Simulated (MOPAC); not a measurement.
# AsF3 (arsenic trifluoride): PM7

Aim: the vertical ionisation energy of AsF3 (arsenic trifluoride) at PM7, from 2 runs. 

The calculation is run with MOPAC 23.2.5.

**Experimental background.**

Arsenic trifluoride is a pyramidal molecule of C₃ᵥ symmetry. The values below are for the gas and are taken from reference works.

The As–F bond length is given as 1.706 Å [8], as 1.710 Å from electron diffraction and microwave work [7], and, in an older value, as 1.712 ± 0.005 Å [9]. The F–As–F angle is given as 95.8° [5], 95.9°, again from electron diffraction and microwave work [7], and 96.2° [6]. These values span 0.006 Å and 0.4°. A rotational constant of 0.1961011 cm⁻¹ is listed [10]; its size matches B, for rotation about an axis perpendicular to the threefold axis. Arsenic and fluorine each have a single stable isotope, so it refers to one isotopologue.

The vibrational frequencies are 738.5 cm⁻¹ for the symmetric stretch ν₁ (A₁), 336.8 cm⁻¹ for the symmetric bend ν₂ (A₁), 698.8 cm⁻¹ for the degenerate stretch ν₃ (E) and 262.0 cm⁻¹ for the degenerate bend ν₄ (E) [4]. Anharmonicity places observed stretching fundamentals below the harmonic frequencies, here by roughly 1%, which is far more than the last quoted digit.

The electric dipole moment is 2.59 ± 0.05 D [3]. In the ultraviolet photoelectron spectrum the first band, assigned to ionisation from an a₁ orbital, has a vertical energy of 13.00 eV [11].

The enthalpy of formation of the gas from the elements is −187.80 kcal/mol at 298 K and −186.82 kcal/mol at 0 K [2]. An older compilation gives −218.3 kcal/mol at 25 °C [1]; this is about 30 kcal/mol more negative than the usual value, near −188 kcal/mol, and is doubtful. Zero-point energy is greater in the molecule than in the elements from which it forms, so a static reaction energy should be more negative than the 0 K enthalpy, by roughly 2 kcal/mol.

Sources

[1] a printed reference work, on standard heats of formation of inorganic compounds
[2] a printed reference work, on standard thermochemical data for arsenic and barium compounds
[3] a printed reference work, on gas-phase electric dipole moments of inorganic molecules
[4] a printed reference work, on vibrational frequencies of pyramidal inorganic molecules and ions
[5] a printed reference work, on bond angles and electron pair repulsion in molecules
[6] a printed reference work, on shapes of AB3 molecules and bond angles
[7] a printed reference work, on gas-phase structures of small inorganic molecules
[8] a printed reference work, on bond lengths and angles of gas-phase molecules
[9] a printed reference work, on bonding and structure of organoarsenic and organoantimony compounds
[10] a printed reference work, on rotational constants and geometries of four-atomic molecules
[11] a printed reference work, on ultraviolet photoelectron ionization energies of small molecules

The runs below aren't set against these values.

### 1 The molecule

AsF3: 4 atoms, total charge 0, spin state singlet. As SMILES, `F[As](F)F`. Geometry: optimised at PM7.

Bond lengths: F1–As2 1.702 Å, As2–F3 1.702 Å, As2–F4 1.702 Å. Angles: F1–As2–F3 99.9°, F1–As2–F4 99.9°, F3–As2–F4 99.8°.

### 2 The harmonic vibrations at PM7

Input file asf3.mop:

```
PM7 FORCE THERMO(200,600,200) CHARGE=0 AUX(PRECISION=9) THREADS=1


F     -0.482690 1     0.373590 1     1.388006 1
As    -0.412061 1    -0.430363 1    -0.110928 1
F      1.222835 1    -0.905275 1    -0.110055 1
F     -0.325222 1     0.909561 1    -1.157537 1
```

Command:

```sh
$ mopac asf3.mop
```

asf3.out:

```text
MOPAC v23.2.5
PM7 CALCULATION RESULTS
[...]
           Empirical Formula: F3 As  =     4 atoms
      MOLECULAR POINT GROUP   :   C3v
[...]
 DIPOLE           X         Y         Z       TOTAL
 POINT-CHG.     1.695    -2.018     2.487     3.624
 HYBRID        -0.388     0.461    -0.569     0.828
 SUM            1.308    -1.557     1.919     2.795
          GRADIENT NORM =   0.05476
[...]
          ZERO POINT ENERGY       3.263 KCAL/MOL
[...]
 FREQUENCY           127.90         F 1 -- As2         +42.4% ( 82.7%)      0.6%
[...]
 FREQUENCY           199.80         F 1 -- As2         +33.3% ( 72.9%)      2.3%
[...]
 FREQUENCY           606.99         As2 -- F 3         +58.2% ( 80.7%)     94.9%
[...]
 FREQUENCY           612.83         F 1 -- As2         +33.3% ( 57.2%)     84.3%
[...]
   TEMP. (K)   PARTITION FUNCTION   H.O.F.    ENTHALPY  HEAT CAPACITY ENTROPY
                                   KCAL/MOL   CAL/MOLE    CAL/K/MOL  CAL/K/MOL
 298.00  VIB.     0.8960D+01                  1499.4117     8.7272     9.3890
         ROT.     0.2458D+05                   888.2803     2.9808    23.0707
         INT.     0.2202D+06                  2387.6920    11.7081    32.4597
         TRA.     0.1465D+28                  1480.4672     4.9680    40.5415
         TOT.                     -169.089    3868.1592    16.6761    73.0011
 200.00  VIB.     0.3764D+01                   728.7046     6.8519     6.2778
         ROT.     0.1351D+05                   596.1613     2.9808    21.8820
[...]
           FORCE CONSTANT IN CARTESIAN COORDINATES (Millidynes/A)
    ATOM   CHEMICAL       X               Y               Z
   NUMBER   SYMBOL  FORCE CONSTANT  FORCE CONSTANT  FORCE CONSTANT
      1       F        3.379922        0.102931        0.108747
      2      As        3.373761        3.295297        3.154601
      3       F        0.221886        3.261006        0.108708
      4       F        0.222209        0.276261        3.093131
[...]
 * JOB ENDED NORMALLY *
[...]
```

Wall time 0.06 s (1 thread of Arm Neoverse N1, shared host).

### 3 The doublet cation: a single-point energy at PM7

Input file input.mop:

```
CHARGE=1 DISP UHF 1SCF DOUBLET PM7 AUX(PRECISION=6) THREADS=1
AsF3 charge 1

F     -0.482690 +1     0.373590 +1     1.388006 +1
As    -0.412061 +1    -0.430363 +1    -0.110928 +1
F      1.222835 +1    -0.905275 +1    -0.110055 +1
F     -0.325222 +1     0.909561 +1    -1.157537 +1
```

Command:

```sh
$ mopac input.mop
```

input.out:

```text
MOPAC v23.2.5
PM7 CALCULATION RESULTS
[...]
           Empirical Formula: F3 As  =     4 atoms
      MOLECULAR POINT GROUP   :   C3v
[...]
     SCF FIELD WAS ACHIEVED
[...]
                              SUM =         80.91246 KCAL/MOL = FINAL HEAT OF FORMATION
          TOTAL ENERGY            =      -1515.58590 EV
          ELECTRONIC ENERGY       =      -2967.87321 EV
          CORE-CORE REPULSION     =       1452.28732 EV
          COSMO AREA              =         91.71 SQUARE ANGSTROMS
          COSMO VOLUME            =         75.22 CUBIC ANGSTROMS
          IONIZATION POTENTIAL    =         18.326618 EV
          ALPHA SOMO LUMO (EV)    =        -18.327 -8.675
          BETA  SOMO LUMO (EV)    =        -21.443-10.669
          NO. OF ALPHA ELECTRONS  =         13
          NO. OF BETA  ELECTRONS  =         12
          MOLECULAR WEIGHT        =        131.9168         POINT GROUP:  C3v
[...]
                             CARTESIAN COORDINATES
   1    F       -0.482690000     0.373590000     1.388006000
   2   As       -0.412061000    -0.430363000    -0.110928000
   3    F        1.222835000    -0.905275000    -0.110055000
   4    F       -0.325222000     0.909561000    -1.157537000
           Empirical Formula: F3 As  =     4 atoms
      MOLECULAR POINT GROUP   :   C3v
[...]
              NET ATOMIC CHARGES AND DIPOLE CONTRIBUTIONS
  ATOM NO.   TYPE          CHARGE      No. of ELECS.   s-Pop       p-Pop       d-Pop
    1          F          -0.146104        7.1461     1.95946     5.18664
    2         As           1.438337        3.5617     1.37014     1.64533     0.54620
    3          F          -0.146121        7.1461     1.95947     5.18665
    4          F          -0.146112        7.1461     1.95947     5.18664
 DIPOLE           X         Y         Z       TOTAL
 POINT-CHG.    -2.301    -2.326    -0.631     3.332
 HYBRID        -0.187    -0.188    -0.051     0.270
 SUM           -2.488    -2.514    -0.683     3.602
[...]
                    (S**2)  =    0.752797
[...]
 * JOB ENDED NORMALLY *
[...]
```

Run time: 0.04 s. Hardware: 1 thread of Arm Neoverse N1, shared host.

### 4 What came out

At PM7:

```
                                          quantity            value
                     run 2, PM7: heat of formation  -169.1 kcal/mol
            run 2, PM7: lowest harmonic wavenumber         128 cm⁻¹
           run 2, PM7: highest harmonic wavenumber         613 cm⁻¹
                     run 2, PM7: zero-point energy      13.7 kJ/mol
                      doublet cation: total energy     -55.69675 Eh
        doublet cation: HOMO energy (over α and β)        -18.33 eV
                 doublet cation: dispersion energy     -0.17 kJ/mol
                 doublet cation: heat of formation    80.9 kcal/mol
                              doublet cation: ⟨S²⟩            0.753
vertical ionisation energy (to the doublet cation)        10.841 eV
```

The vertical ionisation energy comes to 10.84 eV (250 kcal/mol). All 6 modes (run 2, PM7) are real, so the shape is a minimum at this level.
